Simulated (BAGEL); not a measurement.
# SiF4 (silicon tetrafluoride), step by step

Aim: a single-point energy (HF/def2-SV(P)), then a single-point energy (NEVPT2(2,2)/def2-SV(P)), then the energy (CASPT2(2,2)/def2-SV(P)) of SiF4 (silicon tetrafluoride). 

The calculation is run with BAGEL 1.2.2.

1 further run of the same task is left out (set aside as unsound or not needed).

**What is known from experiment.**

The values below come from reference works and describe gaseous, tetrahedral SiF₄. The standard enthalpy of formation from the elements is −1615.0 ± 0.8 kJ/mol [1], and a second compilation gives −1614.95 ± 0.85 kJ/mol at 298.15 K [3], which is the same figure before rounding. An older value of −370 kcal/mol at 298.15 K [2] is less negative by some 16 kcal/mol, far outside those uncertainties, and is best set aside. For the Si–F bond length, 155.5 pm [7] stands beside an average of 1.561 ± 0.003 Å [8]. The usual value is close to 1.55 Å, which favours the shorter length and makes the longer one doubtful at the level of its stated uncertainty. The symmetric stretch ν₁ (A₁) is put at 800.8 cm⁻¹ [5] and 800 cm⁻¹ [6], and the antisymmetric stretch ν₃ (F₂) at 1029.6 [5], 1031 [4] and 1031.8 cm⁻¹ [6]. Of the bends, ν₂ (E) is given as 264.2 [5] and 268 cm⁻¹ [6], and ν₄ (F₂) as 388.7 [5], 389.4 [6] and 391 cm⁻¹ [4]. The widest disagreement among these frequencies is thus the 4 cm⁻¹ in ν₂, a mode that is forbidden in the infrared.

Photoelectron spectroscopy of the gas gives a Si 2p binding energy of 111.5 eV [9]. In soft X-ray absorption, Rydberg series converge to limits at 110.8 and 111.4 eV [11]; their separation of 0.6 eV matches the familiar spin–orbit splitting of Si 2p, so that they probably mark the 2p₃/₂ and 2p₁/₂ thresholds. Whether the photoelectron value is read as the 2p₃/₂ line or as the statistically weighted mean of the doublet, it lies about half an electronvolt or more above the corresponding energy from the series limits. It is the better guide to the absolute energy, because a series limit depends on the assignment and extrapolation of the series, whereas the splitting is less affected. The average dipole polarizability of the ground state is 5.45 × 10⁻²⁴ cm³ [10]. This is well above the purely electronic polarizability, roughly 3.3 × 10⁻²⁴ cm³, and the excess probably reflects the vibrational contribution of the strongly polar F₂ modes. A calculation with fixed nuclei omits that contribution and would fall far below the tabulated value.

Sources

[1] a printed reference work, on standard thermodynamic data of inorganic substances
[2] a printed reference work, on heats and free energies of formation of inorganic compounds
[3] a printed reference work, on standard thermochemical values of elements and compounds
[4] a printed reference work, on vibrational frequencies and rotational constants of small molecules
[5] a printed reference work, on vibrational frequencies of tetrahedral halogeno compounds
[6] a printed reference work, on vibrational frequencies of small polyatomic molecules
[7] a printed reference work, on bonding and geometry of period 3 fluorides
[8] a printed reference work, on bond lengths and angles of inorganic molecules
[9] a printed reference work, on core-level binding energies from photoelectron spectroscopy
[10] a printed reference work, on average electric dipole polarizabilities of molecules
[11] a printed reference work, on synchrotron absorption and photoionization spectroscopy of molecules

This is context; the session makes no direct comparison.

**1. The system as given**

SiF4 has 5 atoms, charge 0, and is taken as a singlet. As SMILES, `F[Si](F)(F)F`. The Si2–F3 distance was set to 2.108 Å, away from the relaxed value.

Bond lengths: F1–Si2 1.562 Å, Si2–F4 1.562 Å, Si2–F5 1.562 Å. Angles: F1–Si2–F4 109.5°, F1–Si2–F5 109.5°, F4–Si2–F5 109.5°. A long bond or contact: Si2–F3 2.108 Å.

**2. A single-point energy at HF/def2-SV(P) (density fitting with svp-jkfit) (run 1)**

input.json

```json
{ "bagel": [

{
  "title": "molecule",
  "basis": "def2-sv_p_.json",
  "df_basis": "svp-jkfit",
  "angstrom": "true",
  "geometry": [
    { "atom": "F", "xyz": [    0.509685,   -1.192477,    1.274847 ] },
    { "atom": "Si", "xyz": [    0.366485,   -0.400547,   -0.063613 ] },
    { "atom": "F", "xyz": [   -1.047100,    1.144420,    0.181750 ] },
    { "atom": "F", "xyz": [   -0.110745,   -1.368357,   -1.192653 ] },
    { "atom": "F", "xyz": [    1.747615,    0.214773,   -0.454783 ] }
  ]
},
{
  "title": "hf"
},
{
  "title": "print",
  "file": "orbitals.molden",
  "orbitals": "true"
}

]}
```

The basis set def2-SV(P) is read from a file made from the Basis Set Exchange's data (not shown).

Launch:

```sh
BAGEL_NUM_THREADS=1 BAGEL input.json > input.out
```

Standard output:

```text
* using 1 threads per process

  ===============================================================
  ===============================================================

  *** Geometry ***

  { "atom" : "F", "xyz" : [      0.963165,     -2.253455,      2.409112 ] },
  { "atom" : "Si", "xyz" : [      0.692556,     -0.756924,     -0.120211 ] },
  { "atom" : "F", "xyz" : [     -1.978732,      2.162640,      0.343458 ] },
  { "atom" : "F", "xyz" : [     -0.209278,     -2.585820,     -2.253788 ] },
  { "atom" : "F", "xyz" : [      3.302514,      0.405862,     -0.859415 ] },

  Number of auxiliary basis functions:      436

  Since a DF basis is specified, we compute 2- and 3-index integrals:
    o Being stored without compression. Storage requirement is 0.019 GB

  Number of basis functions:       74
  Number of electrons      :       50

    * METHOD: MOLECULE                             0.15

  *** RHF ***

  === Nuclear Repulsion ===
   252.7970958469

      * DIIS with orbital gradients will be used.

  === RHF iteration (def2-sv_p_.json) ===
      0       -686.03795491          0.02985435           0.04
      1       -686.24922484          0.02068840           0.04
      2       -686.42151924          0.00144997           0.04
      3       -686.42260796          0.00059124           0.04
      4       -686.42287997          0.00017137           0.05
      5       -686.42291804          0.00004880           0.04
      6       -686.42292206          0.00000938           0.04
      7       -686.42292217          0.00000142           0.04
      8       -686.42292218          0.00000056           0.04
      9       -686.42292218          0.00000018           0.04
     10       -686.42292218          0.00000005           0.04
     11       -686.42292218          0.00000002           0.04
     12       -686.42292218          0.00000001           0.04
    * SCF iteration converged.

    * Permanent dipole moment:
           (   -0.606998,     0.663420,     0.105356) a.u.

    * METHOD: HF                                   0.62

    * METHOD: PRINT                                0.01

  ===============================================================
```

Run time: 0.91 s. Hardware: 1 thread of Arm Neoverse V1, shared host; peak memory 0.18 GiB.

**3. A single-point energy at NEVPT2(2,2)/def2-SV(P) (density fitting with svp-jkfit) (run 2)**

input.json

```json
{ "bagel": [

{
  "title": "molecule",
  "basis": "def2-sv_p_.json",
  "df_basis": "svp-jkfit",
  "angstrom": true,
  "geometry": [
    { "atom": "F", "xyz": [       0.509685,      -1.192477,       1.274847 ] },
    { "atom": "Si", "xyz": [       0.366485,      -0.400547,      -0.063613 ] },
    { "atom": "F", "xyz": [      -1.047100,       1.144420,       0.181750 ] },
    { "atom": "F", "xyz": [      -0.110745,      -1.368357,      -1.192653 ] },
    { "atom": "F", "xyz": [       1.747615,       0.214773,      -0.454783 ] }
  ]
},

{
  "title": "hf"
},

{
  "title": "casscf",
  "nstate": 1,
  "nact": 2,
  "nclosed": 24,
  "active": [25, 26],
  "maxiter": 200,
  "natocc": true
},

{
  "title": "nevpt2",
  "nstate": 1,
  "nact": 2,
  "nclosed": 24,
  "active": [25, 26],
  "maxiter": 200,
  "natocc": true,
  "ncore": 9
},

{
  "title": "print",
  "file": "orbitals.molden",
  "orbitals": true
}

]}
```

The basis set def2-SV(P) is read from a file made from the Basis Set Exchange's data (not shown).

Launch:

```sh
BAGEL_NUM_THREADS=1 BAGEL input.json > input.out
```

Standard output:

```text
* using 1 threads per process

  ===============================================================
  ===============================================================

  *** Geometry ***

  { "atom" : "F", "xyz" : [      0.963165,     -2.253455,      2.409112 ] },
  { "atom" : "Si", "xyz" : [      0.692556,     -0.756924,     -0.120211 ] },
  { "atom" : "F", "xyz" : [     -1.978732,      2.162640,      0.343458 ] },
  { "atom" : "F", "xyz" : [     -0.209278,     -2.585820,     -2.253788 ] },
  { "atom" : "F", "xyz" : [      3.302514,      0.405862,     -0.859415 ] },

  Number of auxiliary basis functions:      436

  Since a DF basis is specified, we compute 2- and 3-index integrals:
    o Being stored without compression. Storage requirement is 0.019 GB

[... 18 lines left out ...]
    * SCF iteration converged.
[... 1 line left out ...]
    * Permanent dipole moment:
[... 27 lines left out ...]
    * Second-order optimization converged. *
[... 1 line left out ...]
     guess   0:   closed 1.                   open ..

  === FCI iteration ===

      0  0      -686.42008950     1.03e-01      0.00
      1  0      -686.45461172     1.54e-02      0.00
      2  0 *    -686.45590796     5.17e-16      0.00

     * ci vector, state   0, <S^2> = 0.0000
       2.     0.9850845899
       .2    -0.1720707724

    * METHOD: CASSCF                               5.32

    * freezing 9 orbitals

  === DF-NEVPT2 calculation ===

    * 3-index integral transformation done
    * assembly done

      NEVPT2 correlation energy:   -0.8055789025      0.14

          (+0)     -0.6941493128
          (+0)'    -0.0467011046
          (+1)     -0.0209144827
          (+1)'    -0.0000000000
          (+2)     -0.0007350492
          (-1)     -0.0388353922
          (-1)'     0.0000000000
          (-2)     -0.0042435610

      NEVPT2 total energy:       -687.2614868634

    * METHOD: NEVPT2                               0.22

    * METHOD: PRINT                                0.01

  ===============================================================
```

Run time: 6.6 s. Hardware: 1 thread of Arm Neoverse V1, shared host; peak memory 0.18 GiB.

**4. A single-point energy at CASPT2(2,2)/def2-SV(P) (density fitting with svp-jkfit) (run 3)**

calc.json

```json
{ "bagel" : [

{
  "title" : "molecule",
  "basis" : "def2-sv_p_.json",
  "df_basis" : "svp-jkfit",
  "angstrom" : true,
  "geometry" : [
    { "atom" : "F", "xyz" : [    0.509685,   -1.192477,    1.274847 ] },
    { "atom" : "Si", "xyz" : [    0.366485,   -0.400547,   -0.063613 ] },
    { "atom" : "F", "xyz" : [   -1.047100,    1.144420,    0.181750 ] },
    { "atom" : "F", "xyz" : [   -0.110745,   -1.368357,   -1.192653 ] },
    { "atom" : "F", "xyz" : [    1.747615,    0.214773,   -0.454783 ] }
  ]
},
{
  "title" : "hf",
  "charge" : 0
},
{
  "title" : "casscf",
  "nstate" : 1,
  "nact" : 2,
  "nclosed" : 24,
  "charge" : 0,
  "active" : [25, 26],
  "maxiter" : 200,
  "natocc" : true
},
{
  "title" : "print",
  "file" : "orbitals.molden",
  "orbitals" : true
},
{
  "title" : "smith",
  "method" : "caspt2",
  "ms" : true,
  "xms" : true,
  "sssr" : true,
  "shift" : 0.2,
  "shift_imag" : true,
  "ncore" : 9
}

]}
```

The basis set def2-SV(P) is read from a file made from the Basis Set Exchange's data (not shown).

Launch:

```sh
BAGEL_NUM_THREADS=1 BAGEL calc.json > calc.out
```

Standard output:

```text
* using 1 threads per process

  ===============================================================
  ===============================================================

  *** Geometry ***

  { "atom" : "F", "xyz" : [      0.963165,     -2.253455,      2.409112 ] },
  { "atom" : "Si", "xyz" : [      0.692556,     -0.756924,     -0.120211 ] },
  { "atom" : "F", "xyz" : [     -1.978732,      2.162640,      0.343458 ] },
  { "atom" : "F", "xyz" : [     -0.209278,     -2.585820,     -2.253788 ] },
  { "atom" : "F", "xyz" : [      3.302514,      0.405862,     -0.859415 ] },

  Number of auxiliary basis functions:      436

  Since a DF basis is specified, we compute 2- and 3-index integrals:
    o Being stored without compression. Storage requirement is 0.019 GB

[... 18 lines left out ...]
    * SCF iteration converged.
[... 1 line left out ...]
    * Permanent dipole moment:
[... 27 lines left out ...]
    * Second-order optimization converged. *
[... 9 lines left out ...]
     * ci vector, state   0, <S^2> = 0.0000
[... 16 lines left out ...]
    * Zeroth order energy : state  0       -1.1925670694
[... 4 lines left out ...]
       #      aibj      arbs      arbi      airj      risj      airs      arst      rist         Etot      error   time
[... 2 lines left out ...]
       0  -0.69466  -0.00485  -0.03743  -0.02287  -0.00093  -0.04134  -0.00000  -0.00000   -0.8020834  0.0024826   0.07
       1  -0.69512  -0.00488  -0.03767  -0.02335  -0.00101  -0.04230  -0.00000  -0.00000   -0.8043338  0.0004183   0.07
       2  -0.69515  -0.00489  -0.03761  -0.02338  -0.00102  -0.04238  -0.00000  -0.00000   -0.8044208  0.0000844   0.07
       3  -0.69515  -0.00489  -0.03760  -0.02337  -0.00103  -0.04238  -0.00000  -0.00000   -0.8044233  0.0000187   0.07
       4  -0.69515  -0.00489  -0.03760  -0.02337  -0.00103  -0.04239   0.00000  -0.00000   -0.8044234  0.0000034   0.07
       5  -0.69515  -0.00489  -0.03760  -0.02337  -0.00103  -0.04238  -0.00000  -0.00000   -0.8044234  0.0000007   0.07

      ------------------------------------------------------------------------------------------------------------------

    * CASPT2 energy : state  0     -687.2621469589
        w/o shift correction       -687.2603313817
        reference weight              0.8503596516

    * METHOD: SMITH                                0.59

  ===============================================================
```

Wall time 6.9 s (1 thread of Arm Neoverse V1, shared host); peak memory 0.18 GiB.

**5. Summary of results**

| quantity | value |
| --- | --- |
| run 1, HF/def2-SV(P): total energy | -686.42292 Eh |
| run 1, HF/def2-SV(P): dipole moment | 2.30 D |
| run 1, HF/def2-SV(P): HOMO energy | -16.02 eV |
| run 1, HF/def2-SV(P): LUMO energy | 1.91 eV |
| run 1, HF/def2-SV(P): HOMO–LUMO gap | 17.94 eV |
| run 2, NEVPT2(2,2)/def2-SV(P): total energy | -687.26149 Eh |
| run 3, CASPT2(2,2)/def2-SV(P): total energy | -687.26215 Eh |
